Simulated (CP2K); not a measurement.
# HF/STO-3G run of C2H7N (SMILES CNC)

What is the energy change on altering one bond length of C2H7N at HF/STO-3G? 

Program for the calculation: CP2K 2026.2.

6 further runs of the same task are left out: 3 that didn't finish, 3 set aside as unsound or not needed.

**Experimental background.**

Dimethylamine, (CH₃)₂NH: gas-phase measurements

Q: What are the shape and polarity of the free molecule?
A: A reference work gives a C–N bond length of 1.455 Å and a C–N–C angle of 111.5° [4]. The compiled total dipole moment is 1.03 D [3].

Q: How high is the barrier to inversion at nitrogen?
A: Microwave spectroscopy gives 4.4 ± 1.1 kcal/mol [2]. The uncertainty is a quarter of the barrier, so the value tests a calculation only coarsely.

Q: What are the thermochemical values of the gas?
A: At 298.15 K the compiled enthalpy of formation from the elements is −4.41 kcal/mol, and the standard entropy is 65.24 cal/(mol K) [1].

Q: How strongly are the N–H hydrogen and an added proton bound?
A: The compiled N–H bond dissociation enthalpy is 382.8 ± 8.4 kJ/mol at 298 K [6]. This is an older value, and later work puts it about 13 kJ/mol higher. The compiled proton affinity, for protonation at nitrogen, is 922.6 kJ/mol [7]; it rests on an older scale, and the modern evaluated value is about 7 kJ/mol higher. Zero-point energy lowers both quantities relative to purely electronic energy differences, by roughly 30 to 40 kJ/mol.

Q: What is known of the dimer?
A: In photoionization of neutral clusters, the protonated monomer appears from the dimer at 8.1 eV [5]. This is an ion-yield threshold, not the ionization energy of the single molecule.

Sources

[1] a printed reference work, on physical properties and handling of methylamines
[2] a printed reference work, on pyramidal nitrogen inversion barriers and tunneling splittings
[3] a printed reference work, on electric dipole moments of carbon-containing molecules
[4] a printed reference work, on structures of covalent nitrogen compounds and metal amides
[5] a printed reference work, on photoionization of ammonia and alkylamine clusters
[6] a printed reference work, on bond dissociation energies of polyatomic molecules
[7] a printed reference work, on basicity and complexation of saturated heterocycles

This is context; the session makes no direct comparison.

### Step 1. The structure to begin with

C2H7N has 10 atoms, charge 0, and is taken as a singlet. As SMILES, `CNC`. The coordinates come from a PBE0-D4/def2-TZVP relaxation.

Bond lengths: C1–N2 1.445 Å, N2–C3 1.445 Å, C1–H4 1.092 Å, C1–H5 1.094 Å, C1–H6 1.104 Å, N2–H7 1.011 Å, C3–H8 1.094 Å, C3–H9 1.092 Å, C3–H10 1.104 Å. Some angles: C1–N2–C3 112.8°, C1–N2–H7 109.8°, C3–N2–H7 109.8°, N2–C1–H4 110.0°, N2–C1–H5 109.4°, N2–C1–H6 114.0°, N2–C3–H8 109.4°, N2–C3–H9 110.0°, N2–C3–H10 114.0°, H4–C1–H5 107.5°.

### Step 2. The energy at HF/STO-3G

Input file molecule.inp:

```
&GLOBAL
 PROJECT molecule
 RUN_TYPE ENERGY
 PRINT_LEVEL MEDIUM
&END GLOBAL
&FORCE_EVAL
 METHOD Quickstep
 &DFT
  BASIS_SET_FILE_NAME ./sto_3g.basis
  POTENTIAL_FILE_NAME POTENTIAL
  CHARGE 0
  MULTIPLICITY 1
  &QS
   METHOD GAPW
   EPS_DEFAULT 1.0E-10
  &END QS
  &MGRID
   CUTOFF 280
   REL_CUTOFF 50
   NGRIDS 4
  &END MGRID
  &POISSON
   PERIODIC NONE
   POISSON_SOLVER MULTIPOLE
  &END POISSON
  &SCF
   SCF_GUESS ATOMIC
   EPS_SCF 1.0E-07
   MAX_SCF 150
   ADDED_MOS 10
   &DIAGONALIZATION
    ALGORITHM STANDARD
   &END DIAGONALIZATION
   &MIXING
    METHOD DIRECT_P_MIXING
    ALPHA 0.4
   &END MIXING
  &END SCF
  &XC
   &XC_FUNCTIONAL NONE
   &END XC_FUNCTIONAL
   &HF
    FRACTION 1
    &SCREENING
     EPS_SCHWARZ 1.0E-10
     SCREEN_ON_INITIAL_P F
    &END SCREENING
    &INTERACTION_POTENTIAL
     POTENTIAL_TYPE COULOMB
    &END INTERACTION_POTENTIAL
    &MEMORY
     MAX_MEMORY 1050
    &END MEMORY
   &END HF
  &END XC
  &PRINT
   &MOMENTS
    PERIODIC F
    REFERENCE COM
    MAX_MOMENT 1
   &END MOMENTS
   &MO ON
    ENERGIES T
    OCCUPATION_NUMBERS T
    NDIGITS 6
    &EACH
     QS_SCF 0
    &END EACH
    ADD_LAST NUMERIC
   &END MO
   &LOWDIN ON
   &END LOWDIN
   &HIRSHFELD OFF
   &END HIRSHFELD
  &END PRINT
 &END DFT
 &SUBSYS
  &CELL
   ABC [angstrom] 10.5 9.6 10.1
   PERIODIC NONE
  &END CELL
  &COORD
   C     -0.856700     0.407300    -0.748800
   N     -0.459900    -0.174400     0.512500
   C      0.945800    -0.503900     0.558500
   H     -1.910600     0.690500    -0.714000
   H     -0.740700    -0.334800    -1.544500
   H     -0.268400     1.295100    -1.038900
   H     -0.689100     0.456900     1.268600
   H      1.158300    -1.294800    -0.167100
   H      1.207400    -0.885700     1.547500
   H      1.613700     0.343700     0.326200
  &END COORD
  &TOPOLOGY
   &CENTER_COORDINATES
   &END CENTER_COORDINATES
  &END TOPOLOGY
  &KIND C
   BASIS_SET STO-3G
   POTENTIAL ALL
   LEBEDEV_GRID 194
   RADIAL_GRID 100
  &END KIND
  &KIND N
   BASIS_SET STO-3G
   POTENTIAL ALL
   LEBEDEV_GRID 194
   RADIAL_GRID 100
  &END KIND
  &KIND H
   BASIS_SET STO-3G
   POTENTIAL ALL
   LEBEDEV_GRID 194
   RADIAL_GRID 100
  &END KIND
 &END SUBSYS
&END FORCE_EVAL
```

On the command line:

```sh
OMP_NUM_THREADS=1 cp2k.psmp molecule.inp > molecule.out
```

Standard output:

```text
CP2K| version string:                                       CP2K version 2026.2
[...]
 GLOBAL| Method name                                                        CP2K
[...]
 GLOBAL| Run type                                                         ENERGY
[...]
 DFT| Spin restricted Kohn-Sham (RKS) calculation                            RKS
 DFT| Multiplicity                                                             1
[...]
 DFT| Charge                                                                   0
[...]
 QS| Method:                                                                GAPW
[...]
 QS| Density cutoff [a.u.]:                                                140.0
[...]
 QS| Relative density cutoff [a.u.]:                                        25.0
[...]
                             - Atoms:                                         10
[...]
                             - Spherical basis functions:                     22
[...]
 Number of electrons:                                                         26
[...]
     1 P_Mix/Diag. 0.40E+00    0.5     1.18954406      -131.9315483613 -1.32E+02
[...]
    15 DIIS/Diag.  0.62E-07    0.2     0.00000004      -132.6101551270  8.53E-14
  *** SCF run converged in    15 steps ***
[...]
  Overlap energy of the core charge distribution:               0.00000472389816
  Self energy of the core charge distribution:               -115.89838769337275
  Core Hamiltonian energy:                                    -16.91803478666371
  Hartree energy:                                              45.88135195654453
  Exchange-correlation energy:                                  0.00000000000000
  Hartree-Fock Exchange energy:                               -19.56151465302479
[...]
                     Mulliken Population Analysis
 #  Atom  Element  Kind  Atomic population                           Net charge
       1     C        1          6.082144                             -0.082144
       2     N        2          7.337751                             -0.337751
       3     C        1          6.082103                             -0.082103
       4     H        3          0.935190                              0.064810
       5     H        3          0.936410                              0.063590
       6     H        3          0.957006                              0.042994
       7     H        3          0.840635                              0.159365
       8     H        3          0.936416                              0.063584
       9     H        3          0.935316                              0.064684
      10     H        3          0.957031                              0.042969
 # Total charge                             26.000000                  0.000000
[...]
  Dipole moment [Debye]
    X=  0.5565995E+00 Y=  0.1050392E+01 Z= -0.3687122E-01  Total=      1.1893212
 ENERGY| Total FORCE_EVAL ( QS ) energy [hartree]           -132.610155126973893
[...]
```

Run time: 4.5 s. Hardware: 1 thread of Arm Neoverse V1, shared host; peak memory 0.53 GiB.

### Step 3. The distorted shape

Input file mol.inp:

```
&GLOBAL
    PROJECT_NAME mol
    RUN_TYPE ENERGY
    PRINT_LEVEL MEDIUM
&END GLOBAL

&FORCE_EVAL
    METHOD QS
    &DFT
        BASIS_SET_FILE_NAME ./sto_3g.basis
        POTENTIAL_FILE_NAME POTENTIAL
        CHARGE 0
        MULTIPLICITY 1
        &QS
            METHOD GAPW
            EPS_DEFAULT 1.0E-10
        &END QS
        # plane-wave cutoff in Ry
        &MGRID
            CUTOFF 280
            REL_CUTOFF 50
            NGRIDS 4
        &END MGRID
        # cluster boundary conditions
        &POISSON
            PERIODIC NONE
            POISSON_SOLVER MULTIPOLE
        &END POISSON
        # self-consistent field
        &SCF
            SCF_GUESS ATOMIC
            EPS_SCF 1.0E-07
            MAX_SCF 150
            ADDED_MOS 5
            &DIAGONALIZATION
                ALGORITHM STANDARD
            &END DIAGONALIZATION
            &MIXING
                METHOD DIRECT_P_MIXING
                ALPHA 0.4
            &END MIXING
        &END SCF
        # exchange and correlation
        &XC
            &XC_FUNCTIONAL NONE
            &END XC_FUNCTIONAL
            &HF
                FRACTION 1
                &SCREENING
                    EPS_SCHWARZ 1.0E-10
                    SCREEN_ON_INITIAL_P F
                &END SCREENING
                &INTERACTION_POTENTIAL
                    POTENTIAL_TYPE COULOMB
                &END INTERACTION_POTENTIAL
                &MEMORY
                    MAX_MEMORY 1050
                &END MEMORY
            &END HF
        &END XC
        # extra output
        &PRINT
            &MOMENTS
                PERIODIC F
                REFERENCE COM
                MAX_MOMENT 1
            &END MOMENTS
            &MO ON
                ENERGIES T
                OCCUPATION_NUMBERS T
                NDIGITS 6
                &EACH
                    QS_SCF 0
                &END EACH
                ADD_LAST NUMERIC
            &END MO
            &LOWDIN ON
            &END LOWDIN
            &HIRSHFELD OFF
            &END HIRSHFELD
        &END PRINT
    &END DFT
    &SUBSYS
        # box in angstrom
        &CELL
            ABC [angstrom] 10.9 9.6 10.1
            PERIODIC NONE
        &END CELL
        &COORD
            C     -1.190667    -0.016522    -0.632644
            N     -0.793867    -0.598222     0.628656
            C      0.611833    -0.927722     0.674656
            H     -2.244567     0.266678    -0.597844
            H     -1.074667    -0.758622    -1.428344
            H     -0.602367     0.871278    -0.922744
            H     -1.023067     0.033078     1.384756
            H      0.824333    -1.718622    -0.050944
            H      0.873433    -1.309522     1.663656
            H      1.613700     0.343700     0.326200
        &END COORD
        &TOPOLOGY
            &CENTER_COORDINATES
            &END CENTER_COORDINATES
        &END TOPOLOGY
        &KIND C
            BASIS_SET STO-3G
            POTENTIAL ALL
            LEBEDEV_GRID 194
            RADIAL_GRID 100
        &END KIND
        &KIND N
            BASIS_SET STO-3G
            POTENTIAL ALL
            LEBEDEV_GRID 194
            RADIAL_GRID 100
        &END KIND
        &KIND H
            BASIS_SET STO-3G
            POTENTIAL ALL
            LEBEDEV_GRID 194
            RADIAL_GRID 100
        &END KIND
    &END SUBSYS
&END FORCE_EVAL
```

On the command line:

```sh
OMP_NUM_THREADS=1 cp2k.psmp -i mol.inp > mol.out 2>&1
```

Standard output, cut to the lines that bear on the results:

```text
CP2K| version string:                                       CP2K version 2026.2
[...]
 GLOBAL| Method name                                                        CP2K
[...]
 GLOBAL| Run type                                                         ENERGY
[...]
 DFT| Spin restricted Kohn-Sham (RKS) calculation                            RKS
 DFT| Multiplicity                                                             1
[...]
 DFT| Charge                                                                   0
[...]
 QS| Method:                                                                GAPW
[...]
 QS| Density cutoff [a.u.]:                                                140.0
[...]
 QS| Relative density cutoff [a.u.]:                                        25.0
[...]
                             - Atoms:                                         10
[...]
                             - Spherical basis functions:                     22
[...]
 Number of electrons:                                                         26
[...]
     1 P_Mix/Diag. 0.40E+00    0.5     1.18976322      -131.6666498365 -1.32E+02
[...]
    16 DIIS/Diag.  0.59E-07    0.2     0.00000002      -132.4899867034 -2.84E-13
  *** SCF run converged in    16 steps ***
[...]
  Overlap energy of the core charge distribution:               0.00000411155406
  Self energy of the core charge distribution:               -115.89838769337275
  Core Hamiltonian energy:                                    -17.06253323357210
  Hartree energy:                                              46.02843336995429
  Exchange-correlation energy:                                  0.00000000000000
  Hartree-Fock Exchange energy:                               -19.43046543952087
[...]
                     Mulliken Population Analysis
 #  Atom  Element  Kind  Atomic population                           Net charge
       1     C        1          6.080779                             -0.080779
       2     N        2          7.333711                             -0.333711
       3     C        1          6.010908                             -0.010908
       4     H        3          0.933834                              0.066166
[...]
  Dipole moment [Debye]
    X= -0.3129526E-01 Y=  0.6997074E+00 Z=  0.3041010E-01  Total=      0.7010668
 ENERGY| Total FORCE_EVAL ( QS ) energy [hartree]           -132.489986703443861
[...]
```

Run time: 5.1 s. Hardware: 1 thread of Arm Neoverse V1, shared host; peak memory 0.57 GiB.

### Step 4. Outcome

At HF/STO-3G:

| quantity | value |
| --- | --- |
| first shape: total energy | -132.61016 Eh |
| first shape: dipole moment | 1.19 D |
| first shape: HOMO energy | -8.15 eV |
| first shape: LUMO energy | 16.88 eV |
| first shape: HOMO–LUMO gap | 25.02 eV |
| distorted shape: total energy | -132.48999 Eh |
| distorted shape: dipole moment | 0.70 D |
| distorted shape: HOMO energy | -7.60 eV |
| distorted shape: LUMO energy | 9.02 eV |
| distorted shape: HOMO–LUMO gap | 16.61 eV |
| energy change with the C3–H10 bond stretched from 1.104 to 1.656 Å | 3.270 eV |

What this shows: With the C3–H10 bond stretched from 1.104 to 1.656 Å the energy rises by 3.27 eV (75 kcal/mol). The first shape isn't relaxed at this level, so the change isn't measured from a minimum. The minimal basis adds a large error of its own.
